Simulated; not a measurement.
# InAs: the cost of one run

Computed with an electronic-structure code (DFT PBE, scalar-relativistic, plane waves, PAW, unless a step's input says otherwise).

The COD entry's cell or inner coordinates are ideal or old and differ from later refinements, so a difference from it is no clean test against experiment.

1 further run of the same task is left out (set aside as unsound or not needed).

### 1 The structure to begin with

The structure is cubic, space group F-43m (No. 216). Conventional cell: a = 6.048 Å, b = 6.048 Å, c = 6.048 Å, α = 90.00°, β = 90.00°, γ = 90.00°. In (site symmetry -43m) is surrounded by 4 As at 2.62 Å. As (site symmetry -43m) is surrounded by 4 In at 2.62 Å.

Structure file:

```cif
data_structure
_symmetry_space_group_name_H-M 'P 1'
_symmetry_Int_Tables_number 1
_cell_length_a 4.2766
_cell_length_b 4.2766
_cell_length_c 4.2766
_cell_angle_alpha 60.000
_cell_angle_beta 60.000
_cell_angle_gamma 60.000
_cell_volume 55.31
loop_
_atom_site_label
_atom_site_type_symbol
_atom_site_fract_x
_atom_site_fract_y
_atom_site_fract_z
_atom_site_occupancy
In1 In 0.00000 0.00000 0.00000 1
As1 As 0.75000 0.75000 0.75000 1
```

The structure comes from the Crystallography Open Database.

### 6 Setting up the map

The energy is mapped over two normal modes frozen in (zone-centre modes of the cell shown).

The axes are (1) amplitude of mode 5 (199 cm⁻¹), largest displacement: 9 values from −0.082 Å; (2) amplitude of mode 6 (199 cm⁻¹), largest displacement: 9 values from −0.082 Å.

Nothing else is relaxed (the cell and all other modes fixed). Energies count from the relaxed high-symmetry cell. Points are written as (first, second).

Displacement patterns for an amplitude of 1 (Å):

```
atom     x1     y1      z1     x2      y2     z2
 In1  0.000  0.000  -0.653  0.000  -0.653  0.000
 As2  0.000  0.000   1.000  0.000   1.000  0.000
```

(The set-up runs are not shown.)

### 7 The run at (−0.041 Å, −0.041 Å)

Input file input.yaml:

```yaml
crystal:
  lattice:
    - [0.0, 3.0933796587, 3.0933796587]
    - [3.0933796587, 0.0, 3.0933796587]
    - [3.0933796587, 3.0933796587, 0.0]
  atoms:
    - { symbol: In, position: [0.008648637, 0.0, 0.0] }
    - { symbol: As, position: [0.7367458881, 0.75, 0.75] }
basis:
  ecutwfc: 420
kpoints:
  mp_grid: { grid: [12, 12, 12] }
hamiltonian:
  xc: pbe
scf:
  occupations: { method: gaussian, width: 0.15 }
output:
  forces: true
  stress: true
  eigenvalues: true
```

On the command line:

```
$ dft run input.yaml --threads 1 --pin off --max-ram 2048MiB --backend cpu --events-out ev --progress --plain --runs-dir out
```

**Question.** How long does this run take on 1 thread of Intel Xeon Platinum 8488C (Sapphire Rapids), shared host, and how much memory does it need?

About 25 s, with a peak of 0.89 GiB.
